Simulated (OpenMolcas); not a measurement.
# S2O (Disulfur monoxide): a chain of runs, part 2 of 2

OpenMolcas 26.06.

## (4) The energy at CASPT2(4,4)/STO-3G (run 3)

step3.inp

```
* OS2 CASPT2
>>> EXPORT MOLCAS_PRINT=2
&GATEWAY
BasLib=$CurrDir
Coord
3
angstrom
O        0.367320       1.898513       0.645031
S        0.559470      -0.210460       0.159300
S       -0.990830      -0.985060      -0.642420
Basis=STO-3G
Group=NoSym
&SEWARD
&RASSCF
FileOrb=$CurrDir/step2.RasOrb
Spin=1
Nactel=4 0 0
Inactive=18
Ras2=4
OrbListing=Nothing
OrbAppear=Compact
&CASPT2
Imaginary=0.1
Frozen=11
```

The basis set STO-3G is read from a file made from the Basis Set Exchange's data (not shown).

Command:

```bash
$ export MOLCAS_MEM=1860
$ pymolcas step3.inp > step3.log
```

The program printed:

```text
--- Start Module: gateway ---

                                              &GATEWAY

                       available to each process: 1.9 GB of memory, 1 thread

 Basis Set     1 Label: O.STO-3G
 Basis set is read from library:.
 basistype.tbl is not found

 Basis Set     2 Label: S.STO-3G
 Basis set is read from library:.
 basistype.tbl is not found

++    Symmetry information:
      ---------------------

                    Character Table for C1

                             E
                    a        1  x, y, xy, Rz, z, xz, Ry, yz, Rx, I
--

++    Basis set information:
      ----------------------

      Basis set label: O.STO-3G.........

      Electronic valence basis set:
      ------------------
      Associated Effective Charge   8.000000 au
      Associated Actual Charge      8.000000 au
      Nuclear Model: Point charge

      Shell  nPrim  nBasis  Cartesian Spherical Contaminant
         s       6       2        X
         p       3       1        X

      Basis set label: S.STO-3G.........

      Electronic valence basis set:
      ------------------
      Associated Effective Charge  16.000000 au
      Associated Actual Charge     16.000000 au
      Nuclear Model: Point charge

      Shell  nPrim  nBasis  Cartesian Spherical Contaminant
         s       9       3        X
         p       6       2        X
--

++    Molecular structure info:
      -------------------------

                    ************************************************
                    **** Cartesian Coordinates / bohr, angstrom ****
                    ************************************************

     Center  Label                x              y              z                     x              y              z
        1      O1               0.694134       3.587670       1.218932              0.367320       1.898513       0.645031
        2      S2               1.057245      -0.397712       0.301033              0.559470      -0.210460       0.159300
        3      S3              -1.872397      -1.861494      -1.213998             -0.990830      -0.985060      -0.642420

                    ***************************************
                    *    InterNuclear Distances / bohr    *
                    ***************************************

               1 O1            2 S2            3 S3
    1 O1       0.000000
    2 S2       4.105807        0.000000
    3 S3       6.496123        3.608432        0.000000

                    *******************************************
                    *    InterNuclear Distances / angstrom    *
                    *******************************************

               1 O1            2 S2            3 S3
    1 O1       0.000000
    2 S2       2.172700        0.000000
    3 S3       3.437600        1.909500        0.000000
--

            Nuclear Potential Energy            121.82435940 au

--- Stop Module: gateway /rc=_RC_ALL_IS_WELL_ ---

--- Start Module: seward ---

                                              &SEWARD

                       available to each process: 1.9 GB of memory, 1 thread

               SEWARD will generate:
                  Multipole Moment integrals up to order  2
                  Kinetic Energy integrals
                  Nuclear Attraction integrals (point charge)
                  One-Electron Hamiltonian integrals
                  Velocity integrals
                  Orbital angular momentum around ( -0.1871  -0.1857  -0.1213 )
                  Velocity quadrupole around ( -0.1871  -0.1857  -0.1213 )
                  Two-Electron Repulsion integrals

                   Integrals are discarded if absolute value <: 1.00E-14
                   Integral cutoff threshold is set to       <: 1.00E-16

            Nuclear Potential Energy            121.82435940 au

      Basis set specifications :
      Symmetry species         a
      Basis functions           23

--- Stop Module: seward /rc=_RC_ALL_IS_WELL_ ---

--- Start Module: rasscf ---

                                              &RASSCF

                       available to each process: 1.9 GB of memory, 1 thread

      Header of the ONEINT file:
      --------------------------

      OrdInt status: non-squared

      Cartesian coordinates in angstrom:
      -----------------------------------------------------
      No.  Label        X            Y            Z
      -----------------------------------------------------
       1   O1         0.36732000   1.89851300   0.64503100
       2   S2         0.55947000  -0.21046000   0.15930000
       3   S3        -0.99083000  -0.98506000  -0.64242000
      -----------------------------------------------------
      Nuclear repulsion energy =  121.82435940

++    Wave function specifications:
      -----------------------------

      Number of closed shell electrons          36
      Number of electrons in active shells       4
      Max number of holes in RAS1 space          0
      Max nr of electrons in RAS3 space          0
      Number of inactive orbitals               18
      Number of active orbitals                  4
      Number of secondary orbitals               1
      Spin quantum number                      0.0
      State symmetry                             1
--

++    Orbital specifications:
      -----------------------

      Symmetry species                           1
                                                 a
      Frozen orbitals                            0
      Inactive orbitals                         18
      Active orbitals                            4
      RAS1 orbitals                              0
      RAS2 orbitals                              4
      RAS3 orbitals                              0
      Secondary orbitals                         1
      Deleted orbitals                           0
      Number of basis functions                 23
--

++    CI expansion specifications:
      ----------------------------

      Number of CSFs                            20
      Number of spin combinations               21
      Number of determinants                    36
      Number of root(s) required                 1
      Root chosen for geometry opt.              1
      CI root used                               1

      highest root included in the CI            1
      max. size of the explicit Hamiltonian     20
--

++    Optimization specifications:
      ----------------------------

      RASSCF algorithm: Conventional
      Maximum number of macro iterations       200
      Maximum number of SX iterations          100
      Threshold for RASSCF energy            1.000E-08
      Threshold for max MO rotation          1.000E-01
      Threshold for max BLB element          1.000E-04
      Level shift parameter                  5.000E-01
      Make Quasi-Newton update
--

      The MO-coefficients are taken from the file:
      step2.RasOrb
      Title: RASSCF average (pseudo-natural) orbitals

      Total molecular charge    0.00

      ************************************************************************************************************************
      *                                            Wave function control section                                             *
      ************************************************************************************************************************

                                         RASSCF iterations: Energy and convergence statistics
                                         ----------------------------------------------------

          iter iter root      energy       change     param      element    value   shift minimum  type update hh:mm:ss
 Nr of preliminary CI iterations:   1
        1   1    3    1  -860.14427614    0.00E+00  -4.69E-06   18  23 1  3.78E-06   0.26   0.00    SX    NO    0:00:00
        2   1    3    1  -860.14427614   -1.21E-10  -4.67E-06   15  21 1 -2.87E-06   0.26   0.00    SX    NO    0:00:00
        3   1    3    1  -860.14427614   -7.89E-11  -4.65E-06   15  21 1 -2.85E-06   0.26   0.00    SX    NO    0:00:00
        4   1    3    1  -860.14427614   -6.58E-11  -4.63E-06   15  21 1 -2.83E-06   0.26   0.00    SX    NO    0:00:00
      Convergence after  4 iterations
        5   1    3    1  -860.14427614   -6.09E-11  -4.63E-06   15  21 1 -2.81E-06   0.26   0.00    SX    NO    0:00:00

      ************************************************************************************************************************
                                                      Wave function printout:
                       occupation of active orbitals, and spin coupling of open shells (u,d: Spin up or down)
      ************************************************************************************************************************

      Note: transformation to natural orbitals
      has been made, which may change the order of the CSFs.

      printout of CI-coefficients larger than  0.05 for root  1
      energy=    -860.144276
      conf/sym  1111     Coeff  Weight
             1  2200   0.66643 0.44413
             6  2020  -0.57704 0.33297
            10  udud   0.25307 0.06404
            14  0202  -0.27852 0.07757
            15  uudd  -0.12010 0.01442
            20  0022   0.25834 0.06674

      Natural orbitals and occupation numbers for root  1
      sym 1:   1.632775   1.121969   0.878023   0.367233

      ************************************************************************************************************************
      *                                                    Final results                                                     *
      ************************************************************************************************************************

++    Final optimization conditions:
      ------------------------------

      Average CI energy                            -860.14427614
      RASSCF energy for state  1                   -860.14427614
      Super-CI energy                                -0.00000000
      RASSCF energy change                           -0.00000000
      Max change in MO coefficients               5.888E-06
      Max non-diagonal density matrix element    -4.629E-06
      Maximum BLB matrix element                 -2.813E-06
      (orbital pair  15,  21 in symmetry   1)
      Norm of electronic gradient            4.197E-06
--

      Final state energy(ies):
      ------------------------

::    RASSCF root number  1 Total energy:   -860.14427614
      Von Neumann Entropy (Root   1) =  1.67716

      Mulliken population analysis for root number:  1
      -----------------------------------------------

++    Molecular charges:
      ------------------

      Mulliken charges per centre
      ---------------------------

                O1      S2      S3
      Total    8.0378 15.9623 16.0000

      N-E     -0.0378  0.0377  0.0000

      Total electronic charge=   40.000000

      Total            charge=   -0.000000
--

      Expectation values of various properties for root number:  1
      -----------------------------------------------------------

++    Molecular properties:
      ---------------------

      Charge (e):
                      =   -0.0000
      Dipole Moment (debye):
      Origin of the operator (angstrom)=   -0.0990   -0.0983   -0.0642
                   X= -1.0985E-01               Y= -1.2449E-01               Z= -7.5320E-02           Total=  1.8231E-01
      Quadrupole Moment (debye*angstrom):
      Origin of the operator (angstrom)=   -0.0990   -0.0983   -0.0642
                  XX= -2.7190E+01              XY= -4.0656E-01              XZ= -9.7172E-01              YY= -2.6433E+01
                  YZ= -5.5076E-01              ZZ= -2.5467E+01
      In traceless form (debye*angstrom)
                  XX= -1.2401E+00              XY= -6.0985E-01              XZ= -1.4576E+00              YY= -1.0464E-01
                  YZ= -8.2614E-01              ZZ=  1.3448E+00
--

      Average orbitals are written to the RASORB file
      Natural orbitals for root   1 are written to the RASORB.1 file
      Spin density orbitals for root   1 are written to the SPDORB.1 file

--- Stop Module: rasscf /rc=_RC_ALL_IS_WELL_ ---

--- Start Module: caspt2 ---

                                              &CASPT2

                       available to each process: 1.9 GB of memory, 1 thread

 ###############################################################################
 ###    WARNING: User changed nr of frozen orbitals.                         ###
 ###############################################################################

++    Wave function specifications:
      -----------------------------

      Number of closed shell electrons          14
      Number of electrons in active shells       4
      Max number of holes in RAS1 space          0
      Max number of electrons in RAS3 space      0
      Number of inactive orbitals                7
      Number of active orbitals                  4
      Number of secondary orbitals               1
      Spin quantum number                      0.0
      State symmetry                             1
      Number of CSFs                            20
      Number of CASSCF root(s) available         1
      CASPT2 state passed to geometry opt.       1
      A file JOBMIX will be created
      This is a CASSCF or RASSCF reference function
--

++    Orbital specifications:
      -----------------------

      Symmetry species                           1
                                                 a
      Frozen orbitals                           11
      Inactive orbitals                          7
      Active orbitals                            4
      Secondary orbitals                         1
      Deleted orbitals                           0
      Number of basis functions                 23
--

++    CASPT2 specifications:
      ----------------------

      Type of calculation                        SS-CASPT2
      Fock operator                              state-specific
      IPEA shift                                 0.25
      Real shift                                 0.00
      Imaginary shift                            0.10
      The input orbitals will be transformed to quasi-canonical
--

--------------------------------------------------------------------------------
 Estimated memory requirements:
  POLY3 :                   250840
  RHS:                      253264
  SIGMA :                   251792
  PRPCTL:                        0
 Available workspace:    232490254

++ CASPT2 computation for group   1

********************************************************************************
 Multi-State initialization phase begins for group   1
--------------------------------------------------------------------------------
********************************************************************************
 Compute H0 matrices for state    1
--------------------------------------------------------------------------------
--------------------------------------------------------------------------------
 H0 matrices have been computed.

********************************************************************************
  CASPT2 EQUATION SOLUTION
--------------------------------------------------------------------------------
 Invalid disk address                    -8
 I/O error in DaFile_checkarg
 Unit =                    45

--- Stop Module: caspt2 /rc=-6 ---

.########################.
.# Non-zero return code #.
.########################.

    Timing: Wall=1.46 User=1.07 System=0.38
```

Wall time 1.7 s (1 thread of Arm Neoverse V1, shared host); peak memory 0.37 GiB.

The run ended with an error.

## (5) The energy at SC-NEVPT2(4,4)/STO-3G (run 4)

step4.inp

```
>>> EXPORT MOLCAS_PRINT=2

&GATEWAY
  BasLib
  $CurrDir
  Coord
  3
  angstrom
  O        0.367320       1.898513       0.645031
  S        0.559470      -0.210460       0.159300
  S       -0.990830      -0.985060      -0.642420
  Basis
  STO-3G
  Group
  NoSym

&SEWARD

&RASSCF
  FileOrb
  $CurrDir/step2.RasOrb
  Spin
  1
  Nactel
  4 0 0
  Inactive
  18
  Ras2
  4
  OrbListing
  Nothing
  OrbAppear
  Compact

&CASPT2
  SC-NEVPT2
  Frozen
  11
```

The basis set STO-3G is read from a file made from the Basis Set Exchange's data (not shown).

Command:

```bash
$ export MOLCAS_MEM=1860
$ pymolcas step4.inp > step4.log
```

The program printed, shortened:

```text
--- Start Module: gateway ---
[...]
--- Stop Module: gateway /rc=_RC_ALL_IS_WELL_ ---
[...]
      Basis functions           23
[...]
--- Start Module: rasscf ---
[...]
      Number of active orbitals                  4
[...]
      Spin quantum number                      0.0
[...]
      Active orbitals                            4
[...]
      Number of CSFs                            20
[...]
      Number of root(s) required                 1
[...]
      Convergence after  4 iterations
[...]
      printout of CI-coefficients larger than  0.05 for root  1
      energy=    -860.144276
      conf/sym  1111     Coeff  Weight
             1  2200   0.66643 0.44413
             6  2020  -0.57704 0.33297
            10  udud   0.25307 0.06404
            14  0202  -0.27852 0.07757
            15  uudd  -0.12010 0.01442
            20  0022   0.25834 0.06674
      Natural orbitals and occupation numbers for root  1
      sym 1:   1.632775   1.121969   0.878023   0.367233
      ************************************************************************************************************************
      *                                                    Final results                                                     *
[...]
::    RASSCF root number  1 Total energy:   -860.14427614
[...]
      Total electronic charge=   40.000000
      Total            charge=   -0.000000
[...]
      Dipole Moment (debye):
      Origin of the operator (angstrom)=   -0.0990   -0.0983   -0.0642
                   X= -1.0985E-01               Y= -1.2449E-01               Z= -7.5320E-02           Total=  1.8231E-01
      Quadrupole Moment (debye*angstrom):
[...]
--- Stop Module: rasscf /rc=_RC_ALL_IS_WELL_ ---
--- Start Module: caspt2 ---
[...]
 ###    WARNING: User changed nr of frozen orbitals.                         ###
 ###############################################################################
[...]
      E2 (Variational):          -0.0339117527
[...]
      E2 (Variational):          -0.0337758804
      Total energy:            -860.1780520232
[...]
      Reference weight:           0.97800
[...]
::    SC-NEVPT2 Root  1     Total energy:   -860.17805202
[...]
--- Stop Module: caspt2 /rc=_RC_ALL_IS_WELL_ ---
[...]
```

It took 1.7 s on 1 thread of Arm Neoverse V1, shared host; peak memory 0.37 GiB.

## (6) The energy at MRCI(4,4)/STO-3G (run 5)

step5.inp

```
&GATEWAY
BasLib = $CurrDir
Coord
3
angstrom
O        0.367320       1.898513       0.645031
S        0.559470      -0.210460       0.159300
S       -0.990830      -0.985060      -0.642420
Basis = STO-3G
Group = NoSym
&SEWARD
&RASSCF
FileOrb = $CurrDir/step2.RasOrb
Spin = 1
Nactel = 4 0 0
Inactive = 18
Ras2 = 4
OrbListing = Nothing
OrbAppear = Compact
&MOTRA
LumOrb
Frozen = 11
&GUGA
Electrons = 18
Spin = 1
Inactive = 7
Active = 4
CIAll = 1
&MRCI
SDCI
```

The basis set STO-3G is read from a file made from the Basis Set Exchange's data (not shown).

Command:

```bash
$ export MOLCAS_MEM=1860
$ pymolcas step5.inp > step5.log
```

The program printed, shortened:

```text
--- Start Module: gateway ---
[...]
--- Stop Module: gateway /rc=_RC_ALL_IS_WELL_ ---
[...]
      Basis functions           23
[...]
      Number of active orbitals                  4
[...]
      Spin quantum number                      0.0
[...]
      Active orbitals                            4
[...]
      Number of CSFs                            20
[...]
      Number of root(s) required                 1
[...]
      Convergence after  4 iterations
[...]
      printout of CI-coefficients larger than  0.05 for root  1
      energy=    -860.144276
      conf/sym  1111     Coeff  Weight
             1  2200   0.66643 0.44413
             6  2020  -0.57704 0.33297
            10  udud   0.25307 0.06404
            14  0202  -0.27852 0.07757
            15  uudd  -0.12010 0.01442
            20  0022   0.25834 0.06674
      Natural orbitals and occupation numbers for root  1
      sym 1:   1.632775   1.121969   0.878023   0.367233
      ************************************************************************************************************************
      *                                                    Final results                                                     *
[...]
::    RASSCF root number  1 Total energy:   -860.14427614
[...]
      Dipole Moment (debye):
      Origin of the operator (angstrom)=   -0.0990   -0.0983   -0.0642
                   X= -1.0985E-01               Y= -1.2449E-01               Z= -7.5320E-02           Total=  1.8231E-01
      Quadrupole Moment (debye*angstrom):
[...]
      *** WARNING: Default frozen orbitals is overwritten by user input.
      *** Default values:  11
[...]
--- Start Module: guga ---
[...]
--- Stop Module: guga /rc=_RC_ALL_IS_WELL_ ---
--- Start Module: mrci ---
[...]
       (But an ACPF correction will be computed)
       USE THE DEFAULT ACPF G-VALUE GFAC=  0.11111111111111110
[...]
                      CI ENERGY:  -860.19885024
[...]
                ACPF CORRECTION:    -0.00712617
[...]
      Total electronic charge=   40.000000
      Total            charge=   -0.000000
[...]
     ACPF CORRECTION:     -0.00712617
[...]
  CI State   1     Total energy:   -860.19885024     QDav:     -0.00814996     QACPF:     -0.00712617
[...]
--- Stop Module: mrci /rc=_RC_ALL_IS_WELL_ ---
[...]
```

It took 3.6 s on 1 thread of Arm Neoverse V1, shared host; peak memory 0.37 GiB.

## (7) What came out

This closing draws on all 2 parts.

| quantity | value |
| --- | --- |
| run 1, UHF/STO-3G: total energy | -860.12447 Eh |
| run 1, UHF/STO-3G: dipole moment | 0.18 D |
| run 1, UHF/STO-3G: HOMO energy | -6.73 eV |
| run 1, UHF/STO-3G: LUMO energy | 5.55 eV |
| run 1, UHF/STO-3G: HOMO–LUMO gap | 12.27 eV |
| run 1, UHF/STO-3G: ⟨S²⟩ | 1.809 |
| run 2, CASSCF(4,4)/STO-3G: total energy | -860.14428 Eh |
| run 2, CASSCF(4,4)/STO-3G: dipole moment (CASSCF density) | 0.18 D |
| run 4, SC-NEVPT2(4,4)/STO-3G: total energy | -860.17805 Eh |
| run 4, SC-NEVPT2(4,4)/STO-3G: dipole moment (CASSCF density) | 0.18 D |
| run 5, MRCI(4,4)/STO-3G: total energy | -860.19885 Eh |
| run 5, MRCI(4,4)/STO-3G: dipole moment (CASSCF density) | 0.18 D |
| run 3, CASPT2(4,4)/STO-3G | no result (crashed) |

What this shows: ⟨S²⟩ (run 1, UHF/STO-3G) is 1.81 where a pure singlet has 0.00: the reference is spin-contaminated. 1 of the 5 runs did not end normally.
